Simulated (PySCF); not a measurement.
# PF3 (SMILES FP(F)F): MP2/STO-6G

Aim: the energy change on altering one bond length of PF3 at MP2/STO-6G, from 2 runs. The job is set up through a Python script.

The results are computed with PySCF 2.14.0.

32 further runs of the same task are left out: 15 that didn't finish, 17 set aside as unsound or not needed.

**Experimental background.**

These values describe the free PF₃ molecule in the gas phase, a pyramidal symmetric top, and all come from reference works. The rotational constant for the axes perpendicular to the symmetry axis (A = B) is 7819.9 MHz, compiled from rotational spectroscopy [5]. Another compilation gives 0.260847 cm⁻¹ [4], which on conversion agrees to about 0.1 MHz.

All four fundamentals appear in two compilations each. The symmetric stretch ν₁ (A₁) is put at 893.2 cm⁻¹ [2] and 892 cm⁻¹ [3], and the symmetric bend ν₂ (A₁) at 486.5 cm⁻¹ [2] and 487 cm⁻¹ [3]. The degenerate stretch ν₃ (E) is put at 858.4 cm⁻¹ [2] and 860 cm⁻¹ [1], and the degenerate bend ν₄ (E) at 345.6 cm⁻¹ [2] and 344 cm⁻¹ [1]. Within each pair the difference is below 2 cm⁻¹. Because these are observed fundamentals, harmonic wavenumbers calculated for the static molecule should lie higher, by roughly 10 cm⁻¹ for the stretches.

The dipole moment is given as 1.03 D [9] and 1.0 D [7]. For the geometry, one work gives a P–F length of 157 pm and an F–P–F angle of 97.7° [6]. Another gives a length of 1.56 Å, from gas electron diffraction or microwave work [8].

The first ionisation energy is 12.30 eV [13]. This matches the vertical energy usually reported for PF₃; the adiabatic energy is lower. The electron affinity is given as −1 eV [13], the negative sign meaning that the anion lies above the neutral molecule and a free electron.

The enthalpy of formation is less settled. The standard value for the gas is given as −958.4 kJ/mol [10], whereas other compilations have about −919 kJ/mol. A value of −944.8 kJ/mol, derived from the reaction of CaF₂ with PCl₃ [12], is 13.6 kJ/mol less negative than the first. An older value for the ideal gas, formed from the elements at 0 K, is −224.0 ± 0.9 kcal/mol [11]. Any comparison must use the same reference form of phosphorus, since red phosphorus lies below white by roughly 18 kJ/mol per mole of atoms.

Three geometric values are doubtful. A P–F length of 1.54 Å [7] is an old value and is short against the usual 1.57 Å. The accompanying F–P–F angle of 104° [7] is also old and is clearly too wide, the usual angle being about 97.8°. An angle of 96.9°, from gas electron diffraction or microwave work [8], is much closer but still slightly low, and later gas-phase work favours the larger angle.

Sources

[1] a printed reference work, on vibrational frequencies and rotational constants of small molecules
[2] a printed reference work, on vibrational frequencies of pyramidal inorganic molecules and ions
[3] a printed reference work, on rotational constants, vibrational frequencies and rotation barriers of molecules
[4] a printed reference work, on rotational constants and geometries of four-atomic molecules
[5] a printed reference work, on rotational energy levels of symmetric rotor molecules
[6] a printed reference work, on bonding and geometry of period 3 fluorides
[7] a printed reference work, on dipole moments and bond data of small molecules
[8] a printed reference work, on shapes of AB3 molecules and bond angles
[9] a printed reference work, on dielectric and dipole properties of inorganic substances
[10] a printed reference work, on standard thermodynamic properties of inorganic substances
[11] a printed reference work, on enthalpies of formation of small gas molecules
[12] a printed reference work, on thermochemistry and electrode potentials of phosphorus compounds
[13] a printed reference work, on absolute electronegativity and hardness of atoms and ligands

This is context; the session makes no direct comparison.

## 1. The structure to begin with

PF3: 4 atoms, total charge 0, spin state singlet. As SMILES, `FP(F)F`. Geometry: relaxed at GFN2-xTB.

Bond lengths: P1–F2 1.597 Å, P1–F3 1.598 Å, P1–F4 1.598 Å. Angles: F2–P1–F3 94.0°, F2–P1–F4 93.9°, F3–P1–F4 94.0°.

## 2. The energy at MP2/STO-6G

Input file start.xyz:

```xyz
4
F3P
P     -0.004630     0.005090     0.642290
F      1.349610    -0.029560    -0.203150
F     -0.648490     1.180250    -0.228190
F     -0.696500    -1.155780    -0.210950
```

Input file input.py:

```python
# PF3
from pyscf import gto, scf, mp

molecule = gto.M(
    atom='start.xyz',
    verbose=3,
    charge=0,
    basis='sto-6g',
    max_memory=1860,
)

mf = scf.RHF(molecule)
mf.conv_tol = 1e-10
mf.kernel()
if not mf.converged:
    mf = mf.newton().run(mf.mo_coeff, mf.mo_occ)

pt = mp.MP2(mf, frozen=8).run()
e_tot = pt.e_tot
print('E = %.10f Eh' % e_tot)
```

Run with:

```console
$ OMP_NUM_THREADS=1 python input.py
```

What it wrote:

```text
converged SCF energy = -636.428843676875
E(RMP2) = -636.506513860499  E_corr = -0.077670183623103
E(SCS-RMP2) = -636.512267872687  E_corr = -0.0834241958116536
E = -636.5065138605 Eh
```

Wall time 0.86 s (1 thread of Arm Neoverse V2, shared host); peak memory 0.12 GiB.

## 3. The distorted shape at the same level

Input file input.xyz:

```xyz
4

P      0.825617     1.398138     1.666181
F      2.179857     1.363488     0.820741
F      0.181757     2.573298     0.795701
F     -0.696500    -1.155780    -0.210950
```

Input file input.py:

```python
from pyscf import gto, mp

mol = gto.M(
    atom='input.xyz',
    max_memory=1860,
    basis='sto-6g',
    verbose=4,
)

mf = mol.RHF()
mf.conv_tol = 1e-10
mf.kernel()
if not mf.converged:
    mf = mf.newton().run(mf.mo_coeff, mf.mo_occ)

pt = mp.MP2(mf, frozen=8).run()
e_final = pt.e_tot
print('Final energy', e_final)
```

Run with:

```console
$ OMP_NUM_THREADS=1 python input.py
```

What it wrote:

```text
PySCF version 2.14.0

[INPUT] num. atoms = 4
[INPUT] num. electrons = 42
[INPUT] charge = 0
[INPUT] spin (= nelec alpha-beta = 2S) = 0
[INPUT] symmetry False subgroup None
[INPUT] Mole.unit = angstrom
[INPUT] Symbol           X                Y                Z      unit          X                Y                Z       unit  Magmom
[INPUT]  1 P      0.825617000000   1.398138000000   1.666181000000 AA    1.560190013785   2.642097904347   3.148625763954 Bohr   0.0
[INPUT]  2 F      2.179857000000   1.363488000000   0.820741000000 AA    4.119332720716   2.576618894131   1.550975709202 Bohr   0.0
[INPUT]  3 F      0.181757000000   2.573298000000   0.795701000000 AA    0.343470951223   4.862828456891   1.503656967043 Bohr   0.0
[INPUT]  4 F     -0.696500000000  -1.155780000000  -0.210950000000 AA   -1.316194245760  -2.184107660250  -0.398637725977 Bohr   0.0

[... 33 lines left out ...]
WARN: HOMO 0.13259150257219 == LUMO 0.132636562926192
[... 33 lines left out ...]
SCF not converged.
SCF energy = -636.068884184392
[... 42 lines left out ...]
converged SCF energy = -636.089859726416
[... 1 line left out ...]
******** <class 'pyscf.mp.mp2.RMP2'> ********
nocc = 13, nmo = 16
frozen orbitals 8
E(RMP2) = -636.387070829411  E_corr = -0.297211102995136
E(SCS-RMP2) = -636.433447969285  E_corr = -0.343588242869345
E_corr(same-spin) = -0.0150750931440218
E_corr(oppo-spin) = -0.282136009851115
Final energy -636.3870708294106
```

Wall time 0.92 s (1 thread of Arm Neoverse V2, shared host); peak memory 0.12 GiB.

## 4. Summary of results

At MP2/STO-6G, 8 core orbitals frozen:

```
                                                         quantity          value
                                        first shape: total energy  -636.50651 Eh
                first shape: dipole moment (Hartree–Fock density)         1.76 D
                 first shape: HOMO energy (Hartree–Fock orbitals)       -8.94 eV
                 first shape: LUMO energy (Hartree–Fock orbitals)       10.70 eV
               first shape: HOMO–LUMO gap (Hartree–Fock orbitals)       19.63 eV
         first shape: correlation energy (8 core orbitals frozen)      -77.7 mEh
                                    distorted shape: total energy  -636.38707 Eh
            distorted shape: dipole moment (Hartree–Fock density)         3.95 D
             distorted shape: HOMO energy (Hartree–Fock orbitals)       -3.50 eV
             distorted shape: LUMO energy (Hartree–Fock orbitals)        1.10 eV
           distorted shape: HOMO–LUMO gap (Hartree–Fock orbitals)        4.60 eV
     distorted shape: correlation energy (8 core orbitals frozen)     -297.2 mEh
energy change with the P1–F4 bond stretched from 1.598 to 3.516 Å       3.250 eV
```

**Reading.** One bond (distorted shape) is far stretched, which a spin-restricted single reference describes badly; perturbation theory on it can break down and give far too much correlation. With the P1–F4 bond stretched from 1.598 to 3.516 Å the energy rises by 3.25 eV (75 kcal/mol). The first shape isn't relaxed at this level, so the change isn't measured from a minimum. A restricted reference can't describe the breaking bond well at this length. The minimal basis adds a large error of its own. Mulliken charges (distorted shape) of the mean-field density run from -0.27 on F2 to +0.79 on P1.
